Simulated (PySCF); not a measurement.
# LiCl (SMILES [Li][Cl]): B2PLYP/STO-6G

What is the vertical ionisation energy of LiCl at B2PLYP/STO-6G? 

Program for the calculation: PySCF 2.14.0.

15 further runs of the same task are left out: 3 that didn't finish, 12 set aside as unsound or not needed.

**Experimental background.**

The values below are compiled in reference works and serve as a general check on a calculation, not as a fine test. They refer to the isolated molecule, not to the rock-salt crystal or to the dimer that is also present in the vapour.

The structure of the X ¹Σ⁺ ground state is known from molecular spectroscopy, with an equilibrium bond length r_e of 2.021 Å and a rotational constant B_e of 0.7065 cm⁻¹ [1]. A second compilation gives the equilibrium distance as 2.02 Å [6]. The rotational constant depends on the isotopic masses, and together with r_e it fits ⁷Li³⁵Cl.

The harmonic wavenumber ω_e of the same state is 643.3 cm⁻¹ [1]. A gas-phase Li–Cl stretch compiled from vibrational spectroscopy is put at 643 cm⁻¹ [8], which is the same number after rounding.

The electric dipole moment is listed as 7.09 D [6], 7.13 D [7] and 23.80 × 10⁻³⁰ C m [2], the last being equivalent to about 7.1 D. The two values in debye differ by 0.04 D.

For the bond energy, the compiled values are 469 kJ/mol, described as D_e for dissociation to neutral atoms [2], 464 kJ/mol [3] and 112 kcal/mol [4]. The two values in kJ/mol differ by 5 kJ/mol, and the third, once converted, lies close to the higher of them.

The first ionisation energy of the monomer is 9.57 eV [5].

One value is doubtful as labelled: a stretch of 641 cm⁻¹, described as the fundamental [2]. Anharmonicity places the fundamental of LiCl roughly 9 cm⁻¹ below ω_e, whereas this value is only about 2 cm⁻¹ below, so it is probably a harmonic constant.

Sources

[1] a printed reference work, on spectroscopic constants of diatomic molecules
[2] a printed reference work, on ionic bonding in gas-phase alkali halide molecules
[3] a printed reference work, on melting points, boiling points and bond dissociation energies
[4] a printed reference work, on polar covalence and bond energies of gaseous halides
[5] a printed reference work, on gas-phase ionization energies and ion thermochemistry of chlorine compounds
[6] a printed reference work, on thermodynamic properties and molecular dipole moments tables
[7] a printed reference work, on bond lengths and dipole moments of small molecules
[8] a printed reference work, on vibrational frequencies versus valence and coordination number

The runs below aren't set against these values.

### Step 1. Starting point

The species is LiCl (2 atoms), meant as a singlet with charge 0. As SMILES, `[Li][Cl]`. The shape is that of a PBE0-D4/def2-TZVP optimisation.

Bond lengths: Li1–Cl2 2.014 Å.

### Step 2. The energy at B2PLYP/STO-6G

File job.py:

```python
from pyscf import gto, dft, mp

mol = gto.M(
    atom='''
Li       0.857060      -0.306110       0.430800
Cl      -0.857060       0.306110      -0.430800
''',
    basis='sto-6g',
    max_memory=1860,
    verbose=3,
)

mf = dft.RKS(mol, xc='0.53*HF + 0.47*B88, 0.73*LYP')
mf.grids.level = 5
mf.conv_tol = 1e-10
mf.kernel()
if not mf.converged:
    mf = mf.newton().run(mf.mo_coeff, mf.mo_occ)

pt = mp.MP2(mf, frozen=5).run()
e_tot = mf.e_tot + 0.27 * pt.e_corr
print('PT2 part  %.8f' % (0.27 * pt.e_corr))
print('Final energy', e_tot)
```

On the command line:

```
$ OMP_NUM_THREADS=1 python job.py
```

What it wrote:

```text
converged SCF energy = -465.993718026895
E(RMP2) = -466.016171987252  E_corr = -0.0224539603570556
E(SCS-RMP2) = -466.01590347733  E_corr = -0.0221854504346536
PT2 part  -0.00606257
Final energy -465.9997805961915
```

It took 1.5 s on 1 thread of Arm Neoverse V1, shared host; peak memory 0.16 GiB.

### Step 3. The doublet cation, same level

File run.py:

```python
from pyscf import gto, dft, mp

mol = gto.Mole()
mol.atom = '''
Li     0.857060    -0.306110     0.430800
Cl    -0.857060     0.306110    -0.430800
'''
mol.verbose = 3
mol.spin = 1
mol.basis = 'sto-6g'
mol.max_memory = 1860
mol.charge = 1
mol.build()

ks = dft.UKS(mol, xc='0.53*HF + 0.47*B88, 0.73*LYP')
ks.conv_tol = 1e-10
ks.grids.level = 5
ks.kernel()
if not ks.converged:
    ks = ks.newton().run(ks.mo_coeff, ks.mo_occ)

pt = mp.MP2(ks, frozen=5).run()
e_final = ks.e_tot + 0.27 * pt.e_corr
print('PT2 part  %.8f' % (0.27 * pt.e_corr))
print('Final energy', e_final)
```

On the command line:

```
$ OMP_NUM_THREADS=1 python run.py
```

What it wrote:

```text
converged SCF energy = -465.677692933196  <S^2> = 0.75045446  2S+1 = 2.0004544
E(UMP2) = -465.682057750847  E_corr = -0.00436481765073085
E(SCS-UMP2) = -465.682331189419  E_corr = -0.00463825622261459
PT2 part  -0.00117850
Final energy -465.67887143396194
```

It took 2 s on 1 thread of Arm Neoverse V1, shared host; peak memory 0.17 GiB.

### Step 4. Results

At B2PLYP/STO-6G, 5 core orbitals frozen:

| quantity | value |
| --- | --- |
| singlet LiCl: total energy | -465.99978 Eh |
| singlet LiCl: dipole moment (SCF part) | 5.34 D |
| singlet LiCl: HOMO energy (SCF part's orbitals) | -6.93 eV |
| singlet LiCl: LUMO energy (SCF part's orbitals) | 0.10 eV |
| singlet LiCl: HOMO–LUMO gap (SCF part's orbitals) | 7.03 eV |
| doublet cation: total energy | -465.67887 Eh |
| doublet cation: HOMO energy (SCF part's orbitals) (highest over α and β) | -17.06 eV |
| doublet cation: LUMO energy (SCF part's orbitals) (lowest over α and β) | -10.53 eV |
| doublet cation: ⟨S²⟩ | 0.750 |
| vertical ionisation energy (to the doublet cation) | 8.732 eV |

In words: The vertical ionisation energy comes to 8.73 eV (843 kJ/mol). The negative HOMO energy of the first species, 6.93 eV, lies 1.80 eV below that difference. In a minimal basis such a difference can be off by several eV, whatever the method.
